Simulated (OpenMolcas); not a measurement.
# One shape, several levels: GeH3F (SMILES [F][GeH3])

Wanted: a comparison of 6 runs (HF/ANO-R3) of GeH3F. The setting varied is the relativity. 

The calculation is run with OpenMolcas 26.06.

4 further runs of the same task are left out: 4 set aside as unsound or not needed.

**Experimental background.**

Vibrational spectroscopy of the gas gives all six fundamentals of this C₃ᵥ molecule, here as compiled values. The Ge–H stretches lie at 2120.6 cm⁻¹ (ν₁, a₁) and 2131.8 cm⁻¹ (ν₄, e) [1]. The GeH₃ deformations follow at 859.0 cm⁻¹ (ν₂, a₁) and 874.2 cm⁻¹ (ν₅, e), the Ge–F stretch at 689.1 cm⁻¹ (ν₃, a₁) and the GeH₃ rock at 642.5 cm⁻¹ (ν₆, e) [1]. These are observed fundamentals, so they include anharmonicity. It matters most for the Ge–H stretches, where harmonic wavenumbers lie higher by very roughly 70 cm⁻¹.

Microwave and infrared spectroscopy together give a Ge–F bond length of 1.732 Å in the gas, also a compiled value [2]. Zero-point motion generally makes a bond length derived from rotational constants slightly longer than the equilibrium one, here by perhaps a few thousandths of an ångström.

Photoelectron spectroscopy of the gas gives a compiled vertical ionisation energy of 12.3 eV for the 2e orbital [3]. The label counts valence orbitals only, since an all-electron numbering would also include e orbitals of the germanium core. The matching calculated quantity is the energy difference between cation and neutral molecule, both at the neutral geometry; an adiabatic value would also include the relaxation of the cation.

Sources

[1] a printed reference work, on vibrational frequencies of small polyatomic molecules
[2] a printed reference work, on gas-phase molecular structures, bond lengths and angles
[3] a printed reference work, on photoelectron ionization energies of small inorganic molecules

This is context; the session makes no direct comparison.

## (1) The system as given

GeH3F has 5 atoms, charge 0, and is taken as a singlet. SMILES: `[F][GeH3]`. The coordinates come from a PBE0-D4/def2-TZVP relaxation.

Bond lengths: F1–Ge2 1.742 Å, Ge2–H3 1.533 Å, Ge2–H4 1.533 Å, Ge2–H5 1.533 Å. Angles: F1–Ge2–H3 106.2°, F1–Ge2–H4 106.2°, F1–Ge2–H5 106.3°, H3–Ge2–H4 112.5°, H3–Ge2–H5 112.5°, H4–Ge2–H5 112.5°.

## (2) A single-point energy at HF/ANO-R3 (DKH1, RICD fitting) (run 1)

job.inp

```
&GATEWAY
  Coord
  5
  bohr
  F     -1.97759839     0.89629710     2.19623970
  Ge     0.12887932    -0.07861261    -0.13757206
  H      2.51522547    -0.96753978     1.24457363
  H     -1.18637006    -2.22609737    -1.57074035
  H      0.61434996     2.23667984    -1.81054660
  Basis = ANO-R3
  Group = NoSym
  RICD

&SEWARD
  Relativistic = R01O00
  Expert

&SCF
  PrOrbitals = 0
```

Command:

```sh
export MOLCAS_MEM=1860
pymolcas job.inp > job.log
```

The log of the run:

```text
--- Start Module: gateway ---
[...]
--- Stop Module: gateway /rc=_RC_ALL_IS_WELL_ ---
[...]
--- Start Module: seward ---
[...]
 ###    WARNING:  EXPERT option is ON!                                       ###
 ###############################################################################
               SEWARD will generate:
[...]
      Basis functions          171
[...]
--- Stop Module: seward /rc=_RC_ALL_IS_WELL_ ---
[...]
--- Start Module: scf ---
[...]
       Convergence after  11 Iterations
[...]
::    Total SCF energy                              -2203.1328581218
[...]
      Total spin, S                                     0.0000000000
[...]
      Total electronic charge=   44.000000
      Total            charge=   -0.000000
[...]
      Dipole Moment (debye):
      Origin of the operator (angstrom)=   -0.1439    0.0565    0.1622
                   X=  1.5746E+00               Y= -7.2823E-01               Z= -1.7449E+00           Total=  2.4606E+00
      Quadrupole Moment (debye*angstrom):
[...]
--- Stop Module: scf /rc=_RC_ALL_IS_WELL_ ---
[...]
```

It took 38 s on 1 thread of Arm Neoverse V1, shared host; peak memory 0.41 GiB.

## (3) The energy at HF/ANO-R3 (DKH2, RICD fitting) (run 2)

job.input

```
* FGeH3 Hartree-Fock
&GATEWAY
Coord
5
bohr
F     -1.97759839     0.89629710     2.19623970
Ge     0.12887932    -0.07861261    -0.13757206
H      2.51522547    -0.96753978     1.24457363
H     -1.18637006    -2.22609737    -1.57074035
H      0.61434996     2.23667984    -1.81054660
Basis=ANO-R3
Group=NoSym
RICD
&SEWARD
Relativistic=R02O02
Expert
&SCF
PrOrbitals=0
```

Command:

```sh
export MOLCAS_MEM=1860
pymolcas job.input > job.log
```

The log of the run:

```text
--- Start Module: gateway ---
[...]
--- Stop Module: gateway /rc=_RC_ALL_IS_WELL_ ---
[...]
--- Start Module: seward ---
[...]
 ###    WARNING:  EXPERT option is ON!                                       ###
 ###############################################################################
               SEWARD will generate:
[...]
      Basis functions          171
[...]
--- Stop Module: seward /rc=_RC_ALL_IS_WELL_ ---
[...]
--- Start Module: scf ---
[...]
       Convergence after  11 Iterations
[...]
::    Total SCF energy                              -2198.3125181879
[...]
      Total spin, S                                     0.0000000000
[...]
      Total electronic charge=   44.000000
      Total            charge=   -0.000000
[...]
      Dipole Moment (debye):
      Origin of the operator (angstrom)=   -0.1439    0.0565    0.1622
                   X=  1.5713E+00               Y= -7.2672E-01               Z= -1.7413E+00           Total=  2.4555E+00
      Quadrupole Moment (debye*angstrom):
[...]
--- Stop Module: scf /rc=_RC_ALL_IS_WELL_ ---
[...]
```

It took 42 s on 1 thread of Arm Neoverse V1, shared host; peak memory 0.41 GiB.

Runs 3 to 5 aren't shown in full; the table further down has their settings and results.

## (4) A single-point energy at HF/ANO-R3 (sfX2C, RICD fitting) (run 6)

job.inp

```
&GATEWAY
  COORD
  5
  bohr
  F     -1.97759839     0.89629710     2.19623970
  Ge     0.12887932    -0.07861261    -0.13757206
  H      2.51522547    -0.96753978     1.24457363
  H     -1.18637006    -2.22609737    -1.57074035
  H      0.61434996     2.23667984    -1.81054660
  BASIS
  ANO-R3
  GROUP
  NoSym
  RICD
  RX2C

&SEWARD
  EXPERT

&SCF
  PRORBITALS
  0
```

Command:

```sh
export MOLCAS_MEM=1860
pymolcas job.inp > job.log
```

The log of the run:

```text
--- Start Module: gateway ---
[...]
--- Stop Module: gateway /rc=_RC_ALL_IS_WELL_ ---
[...]
--- Start Module: seward ---
[...]
 ###    WARNING:  EXPERT option is ON!                                       ###
 ###############################################################################
               SEWARD will generate:
[...]
      Basis functions          171
[...]
--- Stop Module: seward /rc=_RC_ALL_IS_WELL_ ---
[...]
--- Start Module: scf ---
[...]
       Convergence after  11 Iterations
[...]
::    Total SCF energy                              -2198.4998842011
[...]
      Total spin, S                                     0.0000000000
[...]
      Total electronic charge=   44.000000
      Total            charge=   -0.000000
[...]
      Dipole Moment (debye):
      Origin of the operator (angstrom)=   -0.1439    0.0565    0.1622
                   X=  1.5715E+00               Y= -7.2677E-01               Z= -1.7414E+00           Total=  2.4556E+00
      Quadrupole Moment (debye*angstrom):
[...]
--- Stop Module: scf /rc=_RC_ALL_IS_WELL_ ---
[...]
```

Run time: 38 s. Hardware: 1 thread of Arm Neoverse V1, shared host; peak memory 0.41 GiB.

## (5) The series

```csv
run,level,energy (Eh),dipole moment (D),HOMO energy (eV),LUMO energy (eV),wall time
1,"HF/ANO-R3 (DKH1, RICD fitting)",-2203.132858,2.46,-13.21,1.93,38 s
2,"HF/ANO-R3 (DKH2, RICD fitting)",-2198.312518,2.46,-13.22,1.94,42 s
3,"HF/ANO-R3 (DKH3, RICD fitting)",-2198.435964,2.46,-13.22,1.94,41 s
4,"HF/ANO-R3 (DKH4, RICD fitting)",-2198.428755,2.46,-13.22,1.94,42 s
5,"HF/ANO-R3 (DKH8, RICD fitting)",-2198.429722,2.46,-13.22,1.94,46 s
6,"HF/ANO-R3 (sfX2C, RICD fitting)",-2198.499884,2.46,-13.22,1.94,38 s
```

## (6) Results

| quantity | value |
| --- | --- |
| run 6: total energy | -2198.49988 Eh |
| run 6: dipole moment | 2.46 D |
| run 6: HOMO energy | -13.22 eV |
| run 6: LUMO energy | 1.94 eV |
| run 6: HOMO–LUMO gap | 15.16 eV |

Some runs of one species differ in core potentials or relativity; totals across that change don't compare. All runs together took 4.1 min, the longest 46 s.
